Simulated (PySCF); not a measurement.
# C2H7N (dimethylamine): levels of theory compared

We compute a comparison of 6 runs (HF/STO-3G, HF/3-21G, B3LYP/6-31G*, revPBE/cc-pVDZ, wB97M-V/cc-pVDZ, SCS-MP2/cc-pVDZ) of C2H7N (dimethylamine). 

Program for the calculation: PySCF 2.14.0.

2 further runs of the same task are left out: 2 set aside as unsound or not needed.

**What is known from experiment.**

Dimethylamine, (CH₃)₂NH: gas-phase measurements

Q: What are the shape and polarity of the free molecule?
A: A reference work gives a C–N bond length of 1.455 Å and a C–N–C angle of 111.5° [4]. The compiled total dipole moment is 1.03 D [3].

Q: How high is the barrier to inversion at nitrogen?
A: Microwave spectroscopy gives 4.4 ± 1.1 kcal/mol [2]. The uncertainty is a quarter of the barrier, so the value tests a calculation only coarsely.

Q: What are the thermochemical values of the gas?
A: At 298.15 K the compiled enthalpy of formation from the elements is −4.41 kcal/mol, and the standard entropy is 65.24 cal/(mol K) [1].

Q: How strongly are the N–H hydrogen and an added proton bound?
A: The compiled N–H bond dissociation enthalpy is 382.8 ± 8.4 kJ/mol at 298 K [6]. This is an older value, and later work puts it about 13 kJ/mol higher. The compiled proton affinity, for protonation at nitrogen, is 922.6 kJ/mol [7]; it rests on an older scale, and the modern evaluated value is about 7 kJ/mol higher. Zero-point energy lowers both quantities relative to purely electronic energy differences, by roughly 30 to 40 kJ/mol.

Q: What is known of the dimer?
A: In photoionization of neutral clusters, the protonated monomer appears from the dimer at 8.1 eV [5]. This is an ion-yield threshold, not the ionization energy of the single molecule.

Sources

[1] a printed reference work, on physical properties and handling of methylamines
[2] a printed reference work, on pyramidal nitrogen inversion barriers and tunneling splittings
[3] a printed reference work, on electric dipole moments of carbon-containing molecules
[4] a printed reference work, on structures of covalent nitrogen compounds and metal amides
[5] a printed reference work, on photoionization of ammonia and alkylamine clusters
[6] a printed reference work, on bond dissociation energies of polyatomic molecules
[7] a printed reference work, on basicity and complexation of saturated heterocycles

This is context; the session makes no direct comparison.

### Step 1. The molecule

The species is C2H7N (10 atoms), meant as a singlet with charge 0. As SMILES, `CNC`. The C3–H10 distance was set to 1.656 Å, away from the relaxed value. At this shape a bond of the SMILES string is far longer than usual.

Bond lengths: C1–N2 1.445 Å, N2–C3 1.445 Å, C1–H4 1.092 Å, C1–H5 1.094 Å, C1–H6 1.104 Å, N2–H7 1.011 Å, C3–H8 1.094 Å, C3–H9 1.092 Å. Some angles: C1–N2–C3 112.8°, C1–N2–H7 109.8°, C3–N2–H7 109.8°, N2–C1–H4 110.0°, N2–C1–H5 109.4°, N2–C1–H6 114.0°, N2–C3–H8 109.4°, N2–C3–H9 110.0°, H4–C1–H5 107.5°, H4–C1–H6 108.3°. A long bond or contact: C3–H10 1.656 Å.

### Step 2. A single-point energy at HF/STO-3G (run 1)

input.py

```python
from pyscf import gto

mol = gto.M(
    atom='''
C     -2.250035    -0.031222    -1.195524
N     -1.500191    -1.130476     1.187988
C      1.156197    -1.753140     1.274915
H     -4.241617     0.503948    -1.129761
H     -2.030826    -1.433588    -2.699179
H     -1.138309     1.646477    -1.743733
H     -1.933316     0.062508     2.616810
H      1.557764    -3.247725    -0.096270
H      1.650549    -2.474638     3.143854
H      3.049451     0.649499     0.616429
''',
    basis='sto-3g',
    verbose=3,
    charge=0,
    max_memory=1860,
    unit='bohr',
)

mf = mol.RHF()
mf.conv_tol = 1e-10
mf.kernel()
if not mf.converged:
    mf = mf.newton().run(mf.mo_coeff, mf.mo_occ)

e_tot = mf.e_tot
print('Final energy', e_tot)
```

On the command line:

```console
$ OMP_NUM_THREADS=1 python input.py
```

What it wrote:

```text
converged SCF energy = -132.488970570122
Final energy -132.4889705701225
```

It took 0.56 s on 1 thread of Arm Neoverse V2, shared host; peak memory 0.12 GiB.

### Step 3. A single-point energy at HF/3-21G (run 2)

input.py

```python
from pyscf import gto

mol = gto.M(
    atom=[
    ('C', (-1.190667, -0.016522, -0.632644)),
    ('N', (-0.793867, -0.598222, 0.628656)),
    ('C', (0.611833, -0.927722, 0.674656)),
    ('H', (-2.244567, 0.266678, -0.597844)),
    ('H', (-1.074667, -0.758622, -1.428344)),
    ('H', (-0.602367, 0.871278, -0.922744)),
    ('H', (-1.023067, 0.033078, 1.384756)),
    ('H', (0.824333, -1.718622, -0.050944)),
    ('H', (0.873433, -1.309522, 1.663656)),
    ('H', (1.613700, 0.343700, 0.326200)),
],
    verbose=3,
    basis='3-21g',
    max_memory=1860,
    spin=0,
    charge=0,
)

myscf = mol.RHF()
myscf.conv_tol = 1e-10
myscf.kernel()
if not myscf.converged:
    myscf = myscf.newton().run(myscf.mo_coeff, myscf.mo_occ)

energy = myscf.e_tot
print('E = %.10f Eh' % energy)
```

On the command line:

```console
$ OMP_NUM_THREADS=1 python input.py
```

What it wrote:

```text
converged SCF energy = -133.41610190688
E = -133.4161019069 Eh
```

Wall time 0.58 s (1 thread of Arm Neoverse V2, shared host); peak memory 0.12 GiB.

Runs 3 to 5 aren't shown in full; the table further down has their settings and results.

### Step 4. A single-point energy at SCS-MP2/cc-pVDZ (run 6)

input.py

```python
from pyscf import gto, mp

mol = gto.M(
    atom='''
C     -2.250035    -0.031222    -1.195524
N     -1.500191    -1.130476     1.187988
C      1.156197    -1.753140     1.274915
H     -4.241617     0.503948    -1.129761
H     -2.030826    -1.433588    -2.699179
H     -1.138309     1.646477    -1.743733
H     -1.933316     0.062508     2.616810
H      1.557764    -3.247725    -0.096270
H      1.650549    -2.474638     3.143854
H      3.049451     0.649499     0.616429
''',
    max_memory=1860,
    unit='bohr',
    spin=0,
    basis='cc-pvdz',
    charge=0,
    verbose=3,
)

calc0 = mol.RHF()
calc0.conv_tol = 1e-10
calc0.kernel()
if not calc0.converged:
    calc0 = calc0.newton().run(calc0.mo_coeff, calc0.mo_occ)

pt = mp.MP2(calc0, frozen=3).run()
etot = calc0.e_tot + 1.2 * pt.e_corr_os + pt.e_corr_ss / 3
print(f'total energy: {etot:.8f} hartree')
```

On the command line:

```console
$ OMP_NUM_THREADS=1 python input.py
```

What it wrote:

```text
converged SCF energy = -134.175335571223
E(RMP2) = -134.651200661601  E_corr = -0.475865090377556
E(SCS-RMP2) = -134.653688000987  E_corr = -0.478352429763792
total energy: -134.65368800 hartree
```

It took 1.2 s on 1 thread of Arm Neoverse V2, shared host; peak memory 0.17 GiB.

### Step 5. Overview of the runs

```csv
run,level,integration grid,nlc grid,energy (Eh),dipole moment (D) of the reference,HOMO energy (eV),LUMO energy (eV),wall time
1,HF/STO-3G,–,–,-132.488971,0.70,-7.59,9.03,0.56 s
2,HF/3-21G,–,–,-133.416102,0.54,-9.27,5.03,0.58 s
3,B3LYP/6-31G* (spherical functions),5,–,-135.096364,0.80,-6.09,0.59,9.3 s
4,revPBE/cc-pVDZ,5,–,-135.063830,1.01,-5.08,-0.36,14 s
5,wB97M-V/cc-pVDZ,5,1,-135.013119,0.79,-8.57,2.53,76 s
6,SCS-MP2/cc-pVDZ,–,–,-134.653688,0.69,-9.52,4.10,1.2 s
```

### Step 6. What came out

```
                                          quantity          value
                               run 6: total energy  -134.65369 Eh
       run 6: dipole moment (Hartree–Fock density)         0.69 D
        run 6: HOMO energy (Hartree–Fock orbitals)       -9.52 eV
        run 6: LUMO energy (Hartree–Fock orbitals)        4.10 eV
      run 6: HOMO–LUMO gap (Hartree–Fock orbitals)       13.62 eV
run 6: correlation energy (3 core orbitals frozen)     -478.4 mEh
```

**Reading.** Over runs 1, 2, 3, 4, 5 the dipole moment (its size) runs from 0.54 D (HF/3-21G) to 1.01 D (revPBE/cc-pVDZ). The two ends differ in method and basis. Over runs 1, 2, 3, 4, 5 the HOMO–LUMO gap runs from 4.72 eV (revPBE/cc-pVDZ) to 16.62 eV (HF/STO-3G). Totals of different functionals can't be ranked against each other. In run 1 the basis is minimal, so the values are rough. All runs together took 1.7 min, the longest 76 s.
